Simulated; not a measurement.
# CF2 (SMILES F[C]F): levels of theory compared

Wanted: a comparison of 6 runs (BLYP/STO-3G, UB3LYP/STO-3G, revPBE/STO-3G, RPA@PBE/STO-3G, BCCD(T)/STO-3G, CCSD(T)/STO-3G) of CF2. 

The results are computed with an electronic-structure code.

40 further runs of the same task are left out: 4 that didn't finish, 36 set aside as unsound or not needed.

**What is known from experiment.**

Difluorocarbene is a bent triatomic molecule with a singlet ground state, X ¹A₁. The values below are for the gas and come from reference works.

The rotational constants of the ground vibrational level are A₀ = 2.947 cm⁻¹, B₀ = 0.417 cm⁻¹ and C₀ = 0.365 cm⁻¹ [6], which make the molecule a nearly prolate asymmetric top. The F–C–F angle is 104.9° in the r₀ structure [6], an effective geometry that includes zero-point motion. The electric dipole moment is given as 0.47 D [4] and 0.46 D [5].

The enthalpy of formation from the elements, derived from a photoionization onset, is −199.7 ± 5.6 kJ/mol at 0 K and −199.2 ± 5.6 kJ/mol at 298 K [1]. Another compiled value at 298 K is −194.1 ± 9.2 kJ/mol [3], which agrees within the uncertainties. An old value for 0 K, −43.6 ± 1.5 kcal/mol [2], or about −180 kJ/mol, is less negative than later work indicates, and its stated uncertainty should not be relied on. In a comparison made through atomization energies, the zero-point energy of CF₂, roughly 18 kJ/mol, has to be subtracted from the static binding energy; it is larger than any of these uncertainties.

The electron affinity is listed as 0.165 ± 0.01 eV [8]. This is an older value, and later work gives about 0.18 eV.

In fluorocarbon plasmas, CF₂ has been detected by laser-induced fluorescence with excitation at 226 nm in the A ¹B₁ ← X ¹A₁ system [7]. That wavelength pumps a high vibronic band. It is neither the absorption maximum nor the band origin, which lies near 270 nm, and so is not a vertical or adiabatic excitation energy.

Sources

[1] a printed reference work, on dissociative photoionization thermochemistry of fluorinated ethenes
[2] a printed reference work, on enthalpies of formation of small gas molecules
[3] a printed reference work, on heats of formation of free radicals
[4] a printed reference work, on electric dipole moments of small molecules
[5] a printed reference work, on gas-phase electric dipole moments of small molecules
[6] a printed reference work, on rotational constants and geometry of small molecules
[7] a printed reference work, on laser-induced fluorescence detection of plasma species
[8] a printed reference work, on electron affinities of molecules and radicals

The runs below aren't set against these values.

### 1 Starting point

CF2 has 3 atoms, charge 0, and is taken as a singlet. As SMILES, `F[C]F`. The C2–F1 distance was set to 1.650 Å, away from the relaxed value.

Bond lengths: C2–F3 1.320 Å. A long bond or contact: F1–C2 1.650 Å.

### 2 The energy at BLYP/STO-3G (run 1)

in.yaml

```yaml
crystal:
  periodic: [false, false, false]
  atoms:
    - {symbol: F, position_ang: [0.414469, 1.359022, 0.378527]}
    - {symbol: C, position_ang: [0.326820, -0.272180, 0.149730]}
    - {symbol: F, position_ang: [-0.723760, -0.760620, -0.482500]}
basis:
  gaussian: {orbitals: STO-3G}
hamiltonian: {xc: {name: BLYP}}
accuracy: high
```

Run with:

```console
$ dft run in.yaml --threads 1 --pin off --max-ram 2610MiB --events-out events.jsonl --progress --plain --runs-dir runs
```

The log of the run:

```text
Warning: RAYON_NUM_THREADS=1 ignored (pool sized by the plan → 1); use --threads N
Functional definition: BLYP
  name "BLYP"
  parameter beta = 0.0042
  parameter a = 0.04918
  parameter b = 0.132
  parameter c = 0.2533
  parameter d = 0.349
  exchange = b88_x(beta = beta)
  correlation = lyp_c(a = a, b = b, c = c, d = d)
249 factors; integrals over basis functions are off by at most 4.1e-8 eV
mean field evaluation 1: about -6371.8936 eV, gradient 2.3e1 eV
mean field evaluation 2: about -6315.1787 eV, gradient 1.4e2 eV
mean field evaluation 4: about -6373.6050 eV, gradient 7.8e0 eV
mean field evaluation 8: about -6373.7317 eV, gradient 1.2e-1 eV
mean field evaluation 16: about -6373.7317 eV, gradient 1.3e-5 eV
mean field -6373.73172020 eV, -234.2303204466 hartree, gradient 3.9e-8 eV, S^2 0.000000; 0 other end points of the search recorded, 0 dependent functions left out
reference -6373.73174008 eV, -234.2303211772 hartree; 12, 12 occupied and 3, 3 virtual orbitals, 249 factors
Total energy: -6373.73174008 eV, -234.2303211772 hartree
```

It took 0.6 s on 1 thread of Arm Neoverse V1, shared host.

### 3 A single-point energy at UB3LYP/STO-3G (run 2)

in.yaml: that of step 2 with these lines changed.

```diff
@@ -8,3 +8,4 @@
   gaussian: {orbitals: STO-3G}
-hamiltonian: {xc: {name: BLYP}}
+magnetization: {spin_polarized: true, initial_magnetization: 0}
+hamiltonian: {xc: {name: B3LYP}}
 accuracy: high
```

Run with:

```console
$ dft run in.yaml --threads 1 --pin off --max-ram 2610MiB --events-out events.jsonl --progress --plain --runs-dir runs
```

The log of the run:

```text
Warning: RAYON_NUM_THREADS=1 ignored (pool sized by the plan → 1); use --threads N
Functional definition: B3LYP
  name "B3LYP"
  parameter a0 = 0.2
  parameter ax = 0.72
  parameter ac = 0.81
  exchange = (1 - a0 - ax)*slater_x + ax*b88_x + a0*exact_x
  correlation = (1 - ac)*vwn_rpa_c + ac*lyp_c
249 factors; integrals over basis functions are off by at most 4.1e-8 eV
mean field evaluation 1: about -6372.8298 eV, gradient 1.5e1 eV
mean field evaluation 2: about -6322.0072 eV, gradient 9.5e1 eV
mean field evaluation 4: about -6374.7132 eV, gradient 3.0e0 eV
mean field evaluation 8: about -6374.7456 eV, gradient 1.8e-1 eV
mean field evaluation 16: about -6374.7459 eV, gradient 3.4e-6 eV
mean field -6374.74587289 eV, -234.2675898706 hartree, gradient 2.7e-8 eV, S^2 0.000000; 1 other end points of the search recorded, 0 dependent functions left out
reference -6374.74588747 eV, -234.2675904067 hartree; 12, 12 occupied and 3, 3 virtual orbitals, 249 factors
Total energy: -6374.74588747 eV, -234.2675904067 hartree
```

Run time: 1.1 s. Hardware: 1 thread of Arm Neoverse V1, shared host; peak memory 0.11 GiB.

Run 3 isn't shown in full; the table further down has it.

### 4 A single-point energy at RPA@PBE/STO-3G (run 4)

input.yaml

```yaml
basis:
  gaussian: {orbitals: STO-3G}
crystal:
  periodic: [false, false, false]
  atoms:
    - symbol: F
      position_ang: [0.414469, 1.359022, 0.378527]
    - symbol: C
      position_ang: [0.326820, -0.272180, 0.149730]
    - symbol: F
      position_ang: [-0.723760, -0.760620, -0.482500]
hamiltonian: {xc: pbe}
correlation: {method: rpa, frozen_orbitals: {C: 1, F: 1}}
accuracy: high
```

Run with:

```console
$ dft run input.yaml --threads 1 --pin off --max-ram 2610MiB --events-out events.jsonl --progress --plain --runs-dir runs
```

The log of the run:

```text
Warning: RAYON_NUM_THREADS=1 ignored (pool sized by the plan → 1); use --threads N
Functional definition: PBE
  name "PBE"
  parameter kappa = 0.804
  parameter beta = 0.06672455060314922
  exchange = pbe_x(kappa = kappa, mu = beta*pi^2/3)
  correlation = pbe_c(beta = beta)
249 factors; integrals over basis functions are off by at most 4.1e-8 eV
mean field evaluation 1: about -6367.3276 eV, gradient 2.4e1 eV
mean field evaluation 2: about -6367.2595 eV, gradient 2.4e1 eV
mean field evaluation 4: about -6367.1025 eV, gradient 2.5e1 eV
mean field evaluation 8: about -6369.2005 eV, gradient 5.4e-2 eV
mean field evaluation 16: about -6369.1967 eV, gradient 4.2e-5 eV
mean field -6369.19666025 eV, -234.0636600675 hartree, gradient 2.0e-8 eV, S^2 0.000000; 0 other end points of the search recorded, 0 dependent functions left out
3 core orbitals not correlated: weight in the atoms' cores, before any rotation towards them, 1.000 or more for the frozen orbitals, at most 0.000 for the correlated occupied ones
reference -6347.10724511 eV, -233.2518890339 hartree; 9, 9 occupied and 3, 3 virtual orbitals, 249 factors
Total energy: -6354.91245933 eV, -233.5387253661 hartree
```

Run time: 0.93 s. Hardware: 1 thread of Arm Neoverse V1, shared host.

Run 5 isn't shown in full; the table further down has it.

### 5 A single-point energy at CCSD(T)/STO-3G (run 6)

run.yaml

```yaml
basis:
  gaussian: {orbitals: STO-3G}
crystal:
  periodic: [false, false, false]
  atoms:
    - {symbol: F, position_ang: [0.414469, 1.359022, 0.378527]}
    - {symbol: C, position_ang: [0.326820, -0.272180, 0.149730]}
    - {symbol: F, position_ang: [-0.723760, -0.760620, -0.482500]}
correlation: {method: ccsd_t, frozen_orbitals: {C: 1, F: 1}}
scf: {omitted_lower_state_checks: [cluster_reference, increment]}
accuracy: high
```

Run with:

```console
$ dft run run.yaml --threads 1 --pin off --max-ram 2610MiB --events-out events.jsonl --progress --plain --runs-dir runs
```

The log of the run (excerpt; [...] marks lines left out):

```text
Warning: RAYON_NUM_THREADS=1 ignored (pool sized by the plan → 1); use --threads N
Functional definition: HF
  name "HF"
[...]
249 factors; integrals over basis functions are off by at most 4.1e-8 eV
[...]
mean field -6348.73846410 eV, -233.3118352262 hartree, gradient 2.4e-8 eV, S^2 0.000000; 0 other end points of the search recorded, 0 dependent functions left out; unrestricted orbitals would lower it
3 core orbitals not correlated: weight in the atoms' cores, before any rotation towards them, 1.000 or more for the frozen orbitals, at most 0.000 for the correlated occupied ones
reference -6348.73846410 eV, -233.3118352262 hartree; 9, 9 occupied and 3, 3 virtual orbitals, 249 factors
second order -2.90828260 eV of doubles, -0.00000000 eV of singles
cycle   1  -3.23106213 eV  change   -3.2e-1 eV  update   1.3e-1
[...]
cycle  26  -3.77015256 eV  change  -8.5e-10 eV  update  3.8e-10
perturbative correction -0.29284979 eV, -0.0107620313 hartree
Total energy: -6352.80146645 eV, -233.4611478086 hartree
Checks for a lower state left out: cluster_reference, increment
```

Wall time 0.18 s (1 thread of Arm Neoverse V1, shared host).

### 6 All runs side by side

```csv
run,level,frozen core orbitals,energy (Eh),wall time
1,BLYP/STO-3G,–,-234.230321,0.6 s
2,UB3LYP/STO-3G,–,-234.267590,1.1 s
3,revPBE/STO-3G,–,-234.246745,0.62 s
4,RPA@PBE/STO-3G,3,-233.538725,0.93 s
5,BCCD(T)/STO-3G,3,-233.461352,0.24 s
6,CCSD(T)/STO-3G,3,-233.461148,0.18 s
```

### 7 Summary of results

| quantity | value |
| --- | --- |
| run 6: total energy | -233.46115 Eh |
| run 6: correlation energy (3 core orbitals frozen) | -149.3 mEh |
| run 6: (T) correction | -10.76 mEh |
| run 6: T1 diagnostic | 0.029 |

**Reading.** Totals of different functionals can't be ranked against each other. In runs 5, 6 the log says that unrestricted orbitals would lower the reference, so the values rest on an unstable closed-shell determinant (other closed-shell runs at this shape may share the fault). In runs 1, 2, 3, 4, 5, 6 the basis is minimal, so the values are rough. All runs together took 3.7 s, the longest 1.1 s.
